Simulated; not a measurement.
# triplet SiH4 at 6 levels

We compute a comparison of 6 runs (U-r2SCAN0/6-31G, U-wB97X/3-21G, UBLYP/3-21G, UHSE06/6-31G, UPBE0/3-21G, RPA@PBE/3-21G) of triplet SiH4. 

The calculation is run with an electronic-structure code.

53 further runs of the same task are left out: 2 that didn't finish, 51 set aside as unsound or not needed.

**What is known from experiment.**

All values here are for the gas-phase molecule and come from reference works, so they suit general comparison rather than fine tests. The Si–H bond length is given as 1.480 ± 0.005 Å [3], with 1.479 Å [1] and 1.481 Å [2] beside it.

The vibrational fundamentals include the symmetric stretch ν₁ (a₁) at 2187.0 cm⁻¹, the antisymmetric stretch ν₃ (t₂) at 2190.6 cm⁻¹ and the bend ν₄ (t₂) at 914.2 cm⁻¹ [7]. Anharmonicity puts the observed stretches roughly 80 cm⁻¹ below harmonic frequencies, far more than the gap between the two.

The standard enthalpy of formation of the gas is 34.3 kJ/mol [4]; another compilation gives 8.2 kcal/mol at 298.15 K [6], which is the same value within rounding. Relative to a static reaction energy from solid silicon and H₂, zero-point motion raises the enthalpy by about 20 kJ/mol, and thermal terms at room temperature lower it by about 10 kJ/mol.

The first ionisation energy is 11.00 ± 0.02 eV [10]. This corresponds to the adiabatic threshold; vertical ionisation lies more than 1 eV higher, because the cation distorts strongly from the tetrahedral shape.

For the Si 2p core level, Rydberg series limits in soft X-ray absorption lie at 107.2 eV (2p₃/₂) and 107.8 eV (2p₁/₂) [9]. The difference of 0.6 eV is the spin-orbit splitting. Photoelectron spectroscopy gives a Si 2p binding energy of 107.1 eV [12], slightly below both limits.

Gas-kinetic measurements give Arrhenius activation energies for hydrogen abstraction. For attack by CF₃ they are 4.9 kcal/mol with SiH₄ and 6.0 kcal/mol with SiD₄; for CH₃ they are 6.9 and 8.2 kcal/mol [8]. Deuteration thus raises the activation energy by 1.1 and 1.3 kcal/mol, in the direction expected from the lower zero-point energy of the Si–D bond. These are fitted rate parameters, not classical barrier heights.

The remaining values are less secure. The bend ν₂ (e) is listed at 974.6 cm⁻¹ [7], a little above the usual value of about 970 cm⁻¹. Stretching frequencies of 2180 cm⁻¹ (symmetric) and 2183 cm⁻¹ (antisymmetric) [1] are old and several cm⁻¹ too low. A formation enthalpy of 30.54 kJ/mol [5] is likewise an older figure, below the now usual 34 kJ/mol. The average dipole polarizability of 5.44 × 10⁻²⁴ cm³ [11] is unusually high, the usual value being about 4.8 × 10⁻²⁴ cm³.

Sources

[1] a printed reference work, on XH stretching frequencies of simple hydrides
[2] a printed reference work, on equilibrium geometries of small hydride molecules
[3] a printed reference work, on bond lengths and angles of inorganic molecules
[4] a printed reference work, on standard thermodynamic data of inorganic substances
[5] a printed reference work, on standard thermochemical data of inorganic and organic substances
[6] a printed reference work, on standard thermochemical properties of inorganic compounds
[7] a printed reference work, on vibrational frequencies of small polyatomic molecules
[8] a printed reference work, on gas-phase hydrogen abstraction by radicals from silanes
[9] a printed reference work, on synchrotron absorption and photoionization spectroscopy of molecules
[10] a printed reference work, on ionisation energies of gas-phase atoms and small molecules
[11] a printed reference work, on average electric dipole polarizabilities of molecules
[12] a printed reference work, on core-level binding energies from photoelectron spectroscopy

This is context; the session makes no direct comparison.

### Step 1. The system as given

The species is SiH4 (5 atoms), meant as a triplet with charge 0. As SMILES of the parent species, `[SiH4]`. The coordinates come from a PBE0-D4/def2-TZVP relaxation. That shape belongs to the parent species and isn't relaxed for this state.

Bond lengths: Si1–H2 1.485 Å, Si1–H3 1.485 Å, Si1–H4 1.485 Å, Si1–H5 1.485 Å. Angles: H2–Si1–H3 109.5°, H2–Si1–H4 109.5°, H2–Si1–H5 109.5°, H3–Si1–H4 109.5°, H3–Si1–H5 109.5°, H4–Si1–H5 109.5°.

### Step 2. A single-point energy at U-r2SCAN0/6-31G (run 1)

run.yaml reads:

```yaml
crystal:
  periodic: [false, false, false]
  atoms:
    - {symbol: Si, position_ang: [-0.000000, 0.000000, -0.000100]}
    - {symbol: H, position_ang: [0.967600, -0.688400, 0.890900]}
    - {symbol: H, position_ang: [-1.331000, 0.044900, 0.656000]}
    - {symbol: H, position_ang: [-0.105100, -0.740300, -1.282600]}
    - {symbol: H, position_ang: [0.468500, 1.383800, -0.264200]}
basis:
  gaussian: {orbitals: 6-31G}
magnetization: {spin_polarized: true, initial_magnetization: 2}
hamiltonian: {xc: {name: r2SCAN0}}
accuracy: high
```

On the command line:

```sh
$ dft run run.yaml --threads 1 --pin off --max-ram 2610MiB --events-out events.jsonl --progress --plain --runs-dir runs
```

Log:

```text
Warning: RAYON_NUM_THREADS=1 ignored (pool sized by the plan → 1); use --threads N
Functional definition: r2SCAN0
  name "r2SCAN0"
  parameter a = 0.25
  parameter k0 = 0.174
  parameter k1 = 0.065
  parameter a1 = 4.9479
  exchange = (1 - a)*r2scan_x(k0 = k0, k1 = k1, a1 = a1) + a*exact_x
  correlation = r2scan_c
483 factors; integrals over basis functions are off by at most 2.8e-9 eV
mean field evaluation 1: about -7930.0112 eV, gradient 5.4e0 eV
mean field evaluation 2: about -7930.3881 eV, gradient 3.0e0 eV
mean field evaluation 4: about -7930.5217 eV, gradient 7.4e-1 eV
mean field evaluation 8: about -7930.6689 eV, gradient 3.0e-1 eV
mean field evaluation 16: about -7930.8632 eV, gradient 2.2e-2 eV
mean field evaluation 32: about -7930.6743 eV, gradient 1.1e0 eV
mean field -7930.86324888 eV, -291.4538486642 hartree, gradient 1.6e-8 eV, S^2 2.000988; 4 other end points of the search recorded, 0 dependent functions left out
reference -7930.86325070 eV, -291.4538487311 hartree; 10, 8 occupied and 11, 13 virtual orbitals, 483 factors
Total energy: -7930.86325070 eV, -291.4538487311 hartree
```

Run time: 5.4 s. Hardware: 1 thread of Arm Neoverse V1, shared host; peak memory 0.19 GiB.

### Step 3. A single-point energy at U-wB97X/3-21G (run 2)

molecule.yaml reads:

```yaml
crystal:
  periodic: [false, false, false]
  atoms:
    - {symbol: Si, position_ang: [-0.000000, 0.000000, -0.000100]}
    - {symbol: H, position_ang: [0.967600, -0.688400, 0.890900]}
    - {symbol: H, position_ang: [-1.331000, 0.044900, 0.656000]}
    - {symbol: H, position_ang: [-0.105100, -0.740300, -1.282600]}
    - {symbol: H, position_ang: [0.468500, 1.383800, -0.264200]}
basis:
  gaussian: {orbitals: 3-21G.json}
magnetization: {spin_polarized: true, initial_magnetization: 2}
hamiltonian: {xc: {name: wB97X}}
accuracy: high
```

The basis set 3-21G is read from a file made from the Basis Set Exchange's data (not shown).

On the command line:

```sh
$ dft run molecule.yaml --threads 1 --pin off --max-ram 2610MiB --events-out events.jsonl --progress --plain --runs-dir runs
```

Log, cut to the lines that bear on the results:

```text
Warning: RAYON_NUM_THREADS=1 ignored (pool sized by the plan → 1); use --threads N
Functional definition: wB97X
  name "wB97X"
[...]
      + exact_x_lr(omega)
[...]
      + integral(e_c_pw_opposite_spin*poly(b97_u_opposite, 1, cos1, cos2, cos3, cos4))
426 factors; integrals over basis functions are off by at most 2.7e-9 eV
175 factors; integrals over basis functions are off by at most 1.8e-9 eV
[...]
mean field -7890.18477441 eV, -289.9589423001 hartree, gradient 2.1e-8 eV, S^2 2.001427; 4 other end points of the search recorded, 0 dependent functions left out
reference -7890.18477346 eV, -289.9589422655 hartree; 10, 8 occupied and 11, 13 virtual orbitals, 426 factors
Total energy: -7890.18477346 eV, -289.9589422655 hartree
```

Run time: 7.8 s. Hardware: 1 thread of Arm Neoverse V1, shared host; peak memory 0.33 GiB.

Run 3 isn't shown in full; the table further down has it.

### Step 4. The energy at UHSE06/6-31G (run 4)

in.yaml reads:

```yaml
crystal:
  periodic: [false, false, false]
  atoms:
    - {symbol: Si, position_ang: [-0.000000, 0.000000, -0.000100]}
    - {symbol: H, position_ang: [0.967600, -0.688400, 0.890900]}
    - {symbol: H, position_ang: [-1.331000, 0.044900, 0.656000]}
    - {symbol: H, position_ang: [-0.105100, -0.740300, -1.282600]}
    - {symbol: H, position_ang: [0.468500, 1.383800, -0.264200]}
basis:
  gaussian: {orbitals: 6-31G}
magnetization: {spin_polarized: true, initial_magnetization: 2}
hamiltonian: {xc: {name: HSE06}}
accuracy: high
```

On the command line:

```sh
$ dft run in.yaml --threads 1 --pin off --max-ram 2610MiB --events-out events.jsonl --progress --plain --runs-dir runs
```

Log:

```text
Warning: RAYON_NUM_THREADS=1 ignored (pool sized by the plan → 1); use --threads N
Functional definition: HSE06
  name "HSE06"
  parameter a = 0.25
  parameter omega = 0.11/bohr
  exchange = pbe_x - a*pbe_x_sr(omega) + a*exact_x_sr(omega)
  correlation = pbe_c
483 factors; integrals over basis functions are off by at most 2.8e-9 eV
76 factors; integrals over basis functions are off by at most 3.7e-10 eV
mean field evaluation 1: about -7927.1099 eV, gradient 6.0e0 eV
mean field evaluation 2: about -7926.3870 eV, gradient 1.1e1 eV
mean field evaluation 4: about -7927.7457 eV, gradient 1.1e0 eV
mean field evaluation 8: about -7928.0690 eV, gradient 9.3e-1 eV
mean field evaluation 16: about -7928.1679 eV, gradient 1.2e-7 eV
mean field evaluation 32: about -7927.9550 eV, gradient 1.1e0 eV
mean field -7928.16788812 eV, -291.3547959833 hartree, gradient 1.4e-8 eV, S^2 2.000659; 6 other end points of the search recorded, 0 dependent functions left out
reference -7928.16789152 eV, -291.3547961081 hartree; 10, 8 occupied and 11, 13 virtual orbitals, 483 factors
Total energy: -7928.16789152 eV, -291.3547961081 hartree
```

It took 7.2 s on 1 thread of Arm Neoverse V1, shared host; peak memory 0.12 GiB.

Run 5 isn't shown in full; the table further down has it.

### Step 5. A single-point energy at RPA@PBE/3-21G (run 6)

input.yaml reads:

```yaml
basis:
  gaussian:
    orbitals: 3-21G.json
crystal:
  periodic: [false, false, false]
  atoms:
    - {symbol: Si, position_ang: [-0.000000, 0.000000, -0.000100]}
    - {symbol: H, position_ang: [0.967600, -0.688400, 0.890900]}
    - {symbol: H, position_ang: [-1.331000, 0.044900, 0.656000]}
    - {symbol: H, position_ang: [-0.105100, -0.740300, -1.282600]}
    - {symbol: H, position_ang: [0.468500, 1.383800, -0.264200]}
correlation:
  method: rpa
  frozen_orbitals: {H: 0, Si: 5}
accuracy: high
hamiltonian:
  xc: {name: PBE}
magnetization:
  spin_polarized: true
  initial_magnetization: 2
```

The basis set 3-21G is read from a file made from the Basis Set Exchange's data (not shown).

On the command line:

```sh
$ dft run input.yaml --threads 1 --pin off --max-ram 2610MiB --events-out events.jsonl --progress --plain --runs-dir runs
```

Log, cut to the lines that bear on the results:

```text
Warning: RAYON_NUM_THREADS=1 ignored (pool sized by the plan → 1); use --threads N
Functional definition: PBE
  name "PBE"
[...]
426 factors; integrals over basis functions are off by at most 2.7e-9 eV
[...]
mean field -7886.58350456 eV, -289.8265980742 hartree, gradient 3.8e-8 eV, S^2 2.000661; 10 other end points of the search recorded, 0 dependent functions left out
5 core orbitals not correlated: weight in the atoms' cores, before any rotation towards them, 1.000 or more for the frozen orbitals, at most 0.000 for the correlated occupied ones
reference -7873.21444215 eV, -289.3352940927 hartree; 5, 3 occupied and 11, 13 virtual orbitals, 426 factors
Total energy: -7877.33733249 eV, -289.4868075179 hartree
```

Wall time 6.6 s (1 thread of Arm Neoverse V1, shared host); peak memory 0.12 GiB.

### Step 6. Overview of the runs

```csv
run,level,frozen core orbitals,energy (Eh),⟨S²⟩,wall time
1,U-r2SCAN0/6-31G,–,-291.453849,2.001,5.4 s
2,U-wB97X/3-21G,–,-289.958942,2.001,7.8 s
3,UBLYP/3-21G,–,-289.969268,2.000,4.5 s
4,UHSE06/6-31G,–,-291.354796,2.001,7.2 s
5,UPBE0/3-21G,–,-289.856252,2.001,1.6 s
6,RPA@PBE/3-21G,5,-289.486808,2.001,6.6 s
```

### Step 7. Outcome

```
                                quantity          value
                     run 6: total energy  -289.48681 Eh
 run 6: RPA correlation energy (valence)     -151.5 mEh
run 6: ⟨S²⟩ of the reference determinant          2.001
```

Totals of different functionals can't be ranked against each other. All runs together took 33 s, the longest 7.8 s.
